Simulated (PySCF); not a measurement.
**CH6Si (methylsilane) at 6 levels**

We compute a comparison of 6 runs (BLYP/def2-TZVP, CAM-B3LYP/def2-TZVP, PBE0/def2-TZVP, SVWN5/def2-TZVP, wB97M-V/def2-TZVP, wB97X/def2-TZVP) of CH6Si (methylsilane). The job is set up through a Python script.

Program for the calculation: PySCF 2.14.0.

1 further run of the same task is left out (set aside as unsound or not needed).

**What is known from experiment.**

Methylsilane is a symmetric rotor whose threefold axis runs along the C–Si bond. A compilation of rotational spectroscopy gives the rotational constant B, perpendicular to that axis, as 10968.96 MHz [5]. The compiled C–Si bond length is 1.867 Å [4], and the compiled electric dipole moment of the gas-phase molecule is 0.735 D [1].

The gas-phase heat of formation from the elements is listed as −8.0 kcal/mol, a compiled experimental value [3]. For breaking one Si–H bond to give CH₃SiH₂ and H, a reference work lists an enthalpy of 374.9 kJ/mol at 298 K [6]; this is an older value, and later work puts it higher. Zero-point energy, only partly offset by thermal terms, places this enthalpy roughly 20 kJ/mol below the static bond energy.

Fragmentation on ionization was studied in the gas phase by electron impact with the retarding potential difference method. The compiled appearance energies are 11.45 ± 0.05 eV for CH₄Si⁺, formed with loss of H₂, 11.80 ± 0.05 eV for CH₅Si⁺, formed with loss of H, and 14.05 ± 0.05 eV for CH₃Si⁺, formed with loss of H₂ and H [2]. Among these three channels, loss of H₂ thus opens first, 0.35 eV below loss of a hydrogen atom. These energies are onsets of ion formation, not adiabatic reaction energies.

Sources

[1] a printed reference work, on gas-phase electric dipole moments of small molecules
[2] a printed reference work, on ionization and appearance potentials of silicon compounds
[3] a printed reference work, on calculated and experimental heats of formation of molecules
[4] a printed reference work, on pi bonding and geometry of small molecules
[5] a printed reference work, on rotational energy levels of symmetric rotor molecules
[6] a printed reference work, on bond dissociation energies of polyatomic molecules

The runs below aren't set against these values.

## Step 1: The system as given

The species is CH6Si (8 atoms), meant as a singlet with charge 0. As SMILES, `C[SiH3]`. The shape is that of a PBE0-D4/def2-TZVP optimisation.

Bond lengths: C1–Si2 1.871 Å, C1–H3 1.092 Å, C1–H4 1.092 Å, C1–H5 1.092 Å, Si2–H6 1.488 Å, Si2–H7 1.488 Å, Si2–H8 1.488 Å. Some angles: C1–Si2–H6 110.7°, C1–Si2–H7 110.7°, C1–Si2–H8 110.7°, Si2–C1–H3 110.8°, Si2–C1–H4 110.8°, Si2–C1–H5 110.8°, H6–Si2–H7 108.2°, H6–Si2–H8 108.2°, H7–Si2–H8 108.2°, H3–C1–H4 108.1°.

## Step 2: A single-point energy at BLYP/def2-TZVP (run 1)

calc.py

```python
from pyscf import gto, dft

mol = gto.M(
    atom=[
    ('C', (-0.181500, 0.239740, -0.940300)),
    ('Si', (0.162420, -0.214550, 0.841500)),
    ('H', (-1.240470, 0.112510, -1.175580)),
    ('H', (0.395470, -0.391420, -1.619800)),
    ('H', (0.086600, 1.280720, -1.133860)),
    ('H', (-0.624960, 0.646220, 1.765390)),
    ('H', (1.605560, -0.040010, 1.159870)),
    ('H', (-0.203110, -1.633210, 1.102780)),
],
    charge=0,
    max_memory=1860,
    basis='def2-tzvp',
    verbose=3,
)

mf = dft.RKS(mol)
mf.xc = 'blyp'
mf.conv_tol = 1e-10
mf.grids.level = 5
mf.kernel()
if not mf.converged:
    mf = mf.newton().run(mf.mo_coeff, mf.mo_occ)

e_tot = mf.e_tot
print('E = %.10f Eh' % e_tot)
```

On the command line:

```
$ OMP_NUM_THREADS=1 python calc.py
```

Standard output:

```text
converged SCF energy = -331.190927697183
E = -331.1909276972 Eh
```

Wall time 14 s (1 thread of Arm Neoverse V2, shared host); peak memory 0.52 GiB.

## Step 3: A single-point energy at CAM-B3LYP/def2-TZVP (run 2)

mol.xyz

```xyz
8

C     -0.181500     0.239740    -0.940300
Si     0.162420    -0.214550     0.841500
H     -1.240470     0.112510    -1.175580
H      0.395470    -0.391420    -1.619800
H      0.086600     1.280720    -1.133860
H     -0.624960     0.646220     1.765390
H      1.605560    -0.040010     1.159870
H     -0.203110    -1.633210     1.102780
```

run.py

```python
from pyscf import gto, dft

molecule = gto.M(
    atom='mol.xyz',
    max_memory=1860,
    spin=0,
    basis='def2-tzvp',
    verbose=3,
)

mf = dft.RKS(molecule, xc='cam-b3lyp')
mf.grids.level = 5
mf.conv_tol = 1e-10
mf.kernel()
if not mf.converged:
    mf = mf.newton().run(mf.mo_coeff, mf.mo_occ)

etot = mf.e_tot
print('E(%s) = %.9f' % ('CAM-B3LYP', etot))
```

On the command line:

```
$ OMP_NUM_THREADS=1 python run.py
```

Standard output:

```text
converged SCF energy = -331.208721714119
E(CAM-B3LYP) = -331.208721714
```

Wall time 23 s (1 thread of Arm Neoverse V2, shared host); peak memory 0.52 GiB.

Runs 3 to 5 aren't shown in full; the table further down has their settings and results.

## Step 4: The energy at wB97X/def2-TZVP (run 6)

run.py

```python
# C[SiH3]
from pyscf import gto, dft

mol = gto.M(
    atom='''
C   -0.181500   0.239740  -0.940300
Si   0.162420  -0.214550   0.841500
H   -1.240470   0.112510  -1.175580
H    0.395470  -0.391420  -1.619800
H    0.086600   1.280720  -1.133860
H   -0.624960   0.646220   1.765390
H    1.605560  -0.040010   1.159870
H   -0.203110  -1.633210   1.102780
''',
    spin=0,
    max_memory=1860,
    basis='def2-tzvp',
    verbose=3,
)

ks = dft.RKS(mol, xc='wb97x')
ks.conv_tol = 1e-10
ks.grids.level = 5
ks.kernel()
if not ks.converged:
    ks = ks.newton().run(ks.mo_coeff, ks.mo_occ)

etot = ks.e_tot
print(f'total energy: {etot:.8f} hartree')
```

On the command line:

```
$ OMP_NUM_THREADS=1 python run.py
```

Standard output:

```text
converged SCF energy = -331.214602059162
total energy: -331.21460206 hartree
```

Wall time 22 s (1 thread of Arm Neoverse V2, shared host); peak memory 0.52 GiB.

## Step 5: The series

```csv
run,level,nlc grid,energy (Eh),dipole moment (D),HOMO energy (eV),LUMO energy (eV),wall time
1,BLYP/def2-TZVP,–,-331.190928,0.83,-7.78,-0.03,14 s
2,CAM-B3LYP/def2-TZVP,–,-331.208722,0.78,-10.63,1.52,23 s
3,PBE0/def2-TZVP,–,-331.050071,0.83,-9.23,0.69,13 s
4,SVWN5/def2-TZVP,–,-329.644062,0.85,-7.99,-0.24,9.6 s
5,wB97M-V/def2-TZVP,1,-331.164851,0.82,-11.50,2.14,64 s
6,wB97X/def2-TZVP,–,-331.214602,0.81,-11.67,2.64,22 s
```

## Step 6: Summary of results

| quantity | value |
| --- | --- |
| run 6: total energy | -331.21460 Eh |
| run 6: dipole moment | 0.81 D |
| run 6: HOMO energy | -11.67 eV |
| run 6: LUMO energy | 2.64 eV |
| run 6: HOMO–LUMO gap | 14.32 eV |

The dipole moment (its size) runs from 0.78 D (CAM-B3LYP/def2-TZVP) to 0.85 D (SVWN5/def2-TZVP). The HOMO–LUMO gap runs from 7.75 eV (SVWN5/def2-TZVP) to 14.32 eV (wB97X/def2-TZVP). Totals of different functionals can't be ranked against each other. All runs together took 2.4 min, the longest 64 s.
